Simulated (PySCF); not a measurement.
# CISD/STO-6G run of S2O (Disulfur monoxide)

What is the vertical ionisation energy of S2O (Disulfur monoxide) at CISD/STO-6G? 

Program for the calculation: PySCF 2.14.0.

8 further runs of the same task are left out: 8 set aside as unsound or not needed.

**Experimental background.**

The species is the bent gas-phase molecule with the atom order S–S–O; all the values are compiled ones from reference works. Its geometry comes from infrared and microwave spectroscopy and is given under several definitions of structure, which treat zero-point vibration differently and so need not coincide. The S–O distance is 1.45621 ± 0.00013 Å as the equilibrium value r_e, 1.4554 ± 0.0003 Å in the mass-dependent structure r_m^ρ, 1.4586 ± 0.0019 Å in the substitution structure r_s and 1.457 ± 0.015 Å in the effective structure r_0 [4]. These span about 0.003 Å, and the gap of 0.0008 Å between r_e and r_m^ρ exceeds their combined uncertainties. For comparison with a computed energy minimum, r_e is the appropriate S–O distance, since the other three are not defined at the minimum. The S–S distance is 1.8840 ± 0.0002 Å (r_m^ρ), 1.8852 ± 0.0022 Å (r_s) and 1.887 ± 0.012 Å (r_0) [4], three values that agree within their uncertainties. Of these, r_m^ρ is designed to approximate the equilibrium distance most closely, but the S–O results show that it can depart from r_e by more than its quoted error. The S–S–O angle depends little on the definition: it is 117.876 ± 0.004° at equilibrium, 117.89 ± 0.01° for r_m^ρ, 117.91 ± 0.17° for r_s and 118.01 ± 0.43° for r_0 [4], while another compilation gives an r_0 angle of 118° [3].

The rotational constants from rotational spectroscopy, in the A-reduction, are A = 41915.44 MHz, B = 5059.1 MHz and C = 4507.16 MHz [6]. A second compilation lists A₀ = 1.398 cm⁻¹, B₀ = 0.169 cm⁻¹ and C₀ = 0.150 cm⁻¹ for the ground vibrational level [3], and the two sets agree after conversion of units, to the digits given. With B and C close together and A much larger, the molecule is a near-prolate asymmetric top. The total electric dipole moment is 1.47 D [5]. The first ionisation energy of the SSO isomer is 10.584 ± 0.005 eV [2]. The enthalpy of formation of the ideal gas from the elements at 0 K is −12.75 ± 0.25 kcal/mol [1]. This enthalpy includes the molecule's zero-point energy, roughly 3 kcal/mol, which has to be added to a static electronic energy, with the corresponding terms for the elements, before the two are compared.

Sources

[1] a printed reference work, on enthalpies of formation of small gas molecules
[2] a printed reference work, on ionisation energies of gas-phase atoms and small molecules
[3] a printed reference work, on rotational constants and geometry of small molecules
[4] a printed reference work, on Structures of small inorganic molecules from spectroscopy
[5] a printed reference work, on electric dipole moments of small molecules
[6] a printed reference work, on rotational and centrifugal distortion constants of asymmetric rotors

The runs below aren't set against these values.

## (1) Starting point

S2O has 3 atoms, charge 0, and is taken as a singlet. SMILES: `O=S=S`. Geometry: relaxed at PBE0-D4/def2-TZVP.

Bond lengths: O1–S2 1.453 Å, S2–S3 1.880 Å. Angles: O1–S2–S3 117.8°.

## (2) A single-point energy at CISD/STO-6G

calc.py

```python
# Disulfur monoxide
from pyscf import gto, scf, ci

molecule = gto.Mole()
molecule.atom = '''
O      0.853457     2.275268     0.931956
S      0.999892    -0.388358     0.281456
S     -1.853330    -1.886910    -1.213412
'''
molecule.unit = 'bohr'
molecule.basis = 'sto-6g'
molecule.verbose = 4
molecule.max_memory = 1860
molecule.spin = 0
molecule.build()

myscf = scf.RHF(molecule)
myscf.conv_tol = 1e-10
myscf.kernel()
if not myscf.converged:
    myscf = myscf.newton().run(myscf.mo_coeff, myscf.mo_occ)

cisd = ci.CISD(myscf, frozen=11)
cisd.kernel()
e_final = cisd.e_tot
print('E(%s) = %.9f' % ('CISD', e_final))
```

Launch:

```bash
OMP_NUM_THREADS=1 python calc.py
```

What it wrote:

```text
PySCF version 2.14.0

[INPUT] num. atoms = 3
[INPUT] num. electrons = 40
[INPUT] charge = 0
[INPUT] spin (= nelec alpha-beta = 2S) = 0
[INPUT] symmetry False subgroup None
[INPUT] Mole.unit = bohr
[INPUT] Symbol           X                Y                Z      unit          X                Y                Z       unit  Magmom
[INPUT]  1 O      0.451629994900   1.204019974336   0.493169876780 AA    0.853457000000   2.275268000000   0.931956000000 Bohr   0.0
[INPUT]  2 S      0.529120059781  -0.205510203278   0.148940101077 AA    0.999892000000  -0.388358000000   0.281456000000 Bohr   0.0
[INPUT]  3 S     -0.980740000314  -0.998509771057  -0.642109977857 AA   -1.853330000000  -1.886910000000  -1.213412000000 Bohr   0.0

nuclear repulsion = 142.341726356337
number of shells = 13
number of NR pGTOs = 138
number of NR cGTOs = 23
basis = sto-6g
ecp = {}

******** <class 'pyscf.scf.hf.RHF'> ********
method = RHF
initial guess = minao
damping factor = 0
level_shift factor = 0
DIIS = <class 'pyscf.scf.diis.CDIIS'>
diis_start_cycle = 1
diis_space = 8
diis_damp = 0
SCF conv_tol = 1e-10
SCF conv_tol_grad = None
SCF max_cycles = 50
direct_scf = True
direct_scf_tol = 1e-13
Set gradient conv threshold to 1e-05
Initial guess from minao.
init E= -867.115526911502
  HOMO = -0.247173462706903  LUMO = -0.0977289189958856  gap/eV = 4.06659
cycle= 1 E= -866.554315891548  delta_E= 0.561  |g|= 0.573  |ddm|= 3.05
  HOMO = -0.179176655859041  LUMO = 0.120245052913384  gap/eV = 8.14768
cycle= 2 E= -866.644127558027  delta_E= -0.0898  |g|= 0.413  |ddm|= 1.46
  HOMO = -0.219473480139217  LUMO = 0.108421834339882  gap/eV = 8.92249
cycle= 3 E= -866.692395847308  delta_E= -0.0483  |g|= 0.115  |ddm|= 0.679
  HOMO = -0.224552262295328  LUMO = 0.121020566473619  gap/eV = 9.40352
cycle= 4 E= -866.698705994016  delta_E= -0.00631  |g|= 0.0329  |ddm|= 0.259
  HOMO = -0.22523431682891  LUMO = 0.12395098844729  gap/eV = 9.50182
cycle= 5 E= -866.69946253472  delta_E= -0.000757  |g|= 0.0116  |ddm|= 0.0973
  HOMO = -0.225261230404939  LUMO = 0.122822534431066  gap/eV = 9.47184
cycle= 6 E= -866.699664936784  delta_E= -0.000202  |g|= 0.00675  |ddm|= 0.0645
  HOMO = -0.225407323807201  LUMO = 0.123541171792187  gap/eV = 9.49537
cycle= 7 E= -866.699729127521  delta_E= -6.42e-05  |g|= 0.002  |ddm|= 0.0471
  HOMO = -0.225207676633348  LUMO = 0.123616372258571  gap/eV = 9.49199
cycle= 8 E= -866.699733760282  delta_E= -4.63e-06  |g|= 0.000591  |ddm|= 0.0113
  HOMO = -0.225131318223378  LUMO = 0.12367373508216  gap/eV = 9.49147
cycle= 9 E= -866.699734176056  delta_E= -4.16e-07  |g|= 6.36e-05  |ddm|= 0.00385
  HOMO = -0.225130116141464  LUMO = 0.12366014776749  gap/eV = 9.49107
cycle= 10 E= -866.699734179045  delta_E= -2.99e-09  |g|= 1.28e-05  |ddm|= 0.000231
  HOMO = -0.225128654648852  LUMO = 0.12365989033089  gap/eV = 9.49102
cycle= 11 E= -866.699734179166  delta_E= -1.21e-10  |g|= 2.12e-06  |ddm|= 5.61e-05
  HOMO = -0.225128724434766  LUMO = 0.123660108541051  gap/eV = 9.49103
cycle= 12 E= -866.699734179169  delta_E= -2.96e-12  |g|= 6.61e-07  |ddm|= 9.59e-06
  HOMO = -0.225128699519262  LUMO = 0.123660060587947  gap/eV = 9.49103
Extra cycle  E= -866.69973417917  delta_E= -1.59e-12  |g|= 3.56e-07  |ddm|= 1.93e-06
converged SCF energy = -866.69973417917

******** <class 'pyscf.ci.cisd.RCISD'> ********
CISD nocc = 9, nmo = 12
frozen orbitals 11
max_cycle = 50
direct = 0
conv_tol = 1e-09
max_cycle = 50
max_space = 12
lindep = 0
nroots = 1
Init t2, MP2 energy = -0.16174252753897
RCISD converged
E(RCISD) = -866.8579848976374  E_corr = -0.1582507184669288
E(CISD) = -866.857984898
```

Run time: 1.1 s. Hardware: 1 thread of Arm Neoverse V1, shared host; peak memory 0.1 GiB.

## (3) The doublet cation

job.py

```python
from pyscf import gto, ci

mol = gto.M(
    atom='O 0.451630 1.204020 0.493170; S 0.529120 -0.205510 0.148940; S -0.980740 -0.998510 -0.642110',
    basis='sto-6g',
    charge=1,
    max_memory=1860,
    verbose=4,
    spin=1,
)

mf = mol.UHF()
mf.conv_tol = 1e-10
mf.kernel()
if not mf.converged:
    mf = mf.newton().run(mf.mo_coeff, mf.mo_occ)

cisd = ci.CISD(mf, frozen=11)
cisd.kernel()
e_tot = cisd.e_tot
print(f'total energy: {e_tot:.8f} hartree')
```

Launch:

```bash
OMP_NUM_THREADS=1 python job.py
```

What it wrote:

```text
PySCF version 2.14.0

[INPUT] num. atoms = 3
[INPUT] num. electrons = 39
[INPUT] charge = 1
[INPUT] spin (= nelec alpha-beta = 2S) = 1
[INPUT] symmetry False subgroup None
[INPUT] Mole.unit = angstrom
[INPUT] Symbol           X                Y                Z      unit          X                Y                Z       unit  Magmom
[INPUT]  1 O      0.451630000000   1.204020000000   0.493170000000 AA    0.853457009637   2.275268048499   0.931956232852 Bohr   0.0
[INPUT]  2 S      0.529120000000  -0.205510000000   0.148940000000 AA    0.999891887030  -0.388357615859   0.281455808993 Bohr   0.0
[INPUT]  3 S     -0.980740000000  -0.998510000000  -0.642110000000 AA   -1.853329999406  -1.886910432639  -1.213412041844 Bohr   0.0

nuclear repulsion = 142.34172430843
number of shells = 13
number of NR pGTOs = 138
number of NR cGTOs = 23
basis = sto-6g
ecp = {}

[... 93 lines left out ...]
converged SCF energy = -866.504661238971  <S^2> = 0.75909456  2S+1 = 2.009074
[... 1 line left out ...]
******** <class 'pyscf.ci.ucisd.UCISD'> ********
CISD nocc = (np.int64(9), np.int64(8)), nmo = (12, 12)
frozen orbitals 11
max_cycle = 50
direct = 0
conv_tol = 1e-09
max_cycle = 50
max_space = 12
lindep = 0
nroots = 1
Init t2, MP2 energy = -0.14526414841079
UCISD converged
E(UCISD) = -866.6585245027071  E_corr = -0.1538632637364764
total energy: -866.65852450 hartree
```

Wall time 1.7 s (1 thread of Arm Neoverse V1, shared host); peak memory 0.12 GiB.

## (4) Outcome

At CISD/STO-6G, 11 core orbitals frozen:

| quantity | value |
| --- | --- |
| singlet S2O: total energy | -866.85798 Eh |
| singlet S2O: dipole moment (Hartree–Fock density) | 1.41 D |
| singlet S2O: HOMO energy (Hartree–Fock orbitals) | -6.13 eV |
| singlet S2O: LUMO energy (Hartree–Fock orbitals) | 3.36 eV |
| singlet S2O: HOMO–LUMO gap (Hartree–Fock orbitals) | 9.49 eV |
| singlet S2O: correlation energy (11 core orbitals frozen) | -158.3 mEh |
| doublet cation: total energy | -866.65852 Eh |
| doublet cation: HOMO energy (Hartree–Fock orbitals) (highest over α and β) | -15.57 eV |
| doublet cation: LUMO energy (Hartree–Fock orbitals) (lowest over α and β) | -5.27 eV |
| doublet cation: correlation energy (11 core orbitals frozen) | -153.9 mEh |
| doublet cation: ⟨S²⟩ of the reference determinant | 0.759 |
| vertical ionisation energy (to the doublet cation) | 5.428 eV |

In words: Removing an electron at fixed nuclei costs 5.43 eV (125 kcal/mol). In a minimal basis such a difference can be off by several eV, whatever the method. Mulliken charges (doublet cation) of the mean-field density run from -0.14 on O1 to +0.76 on S2.
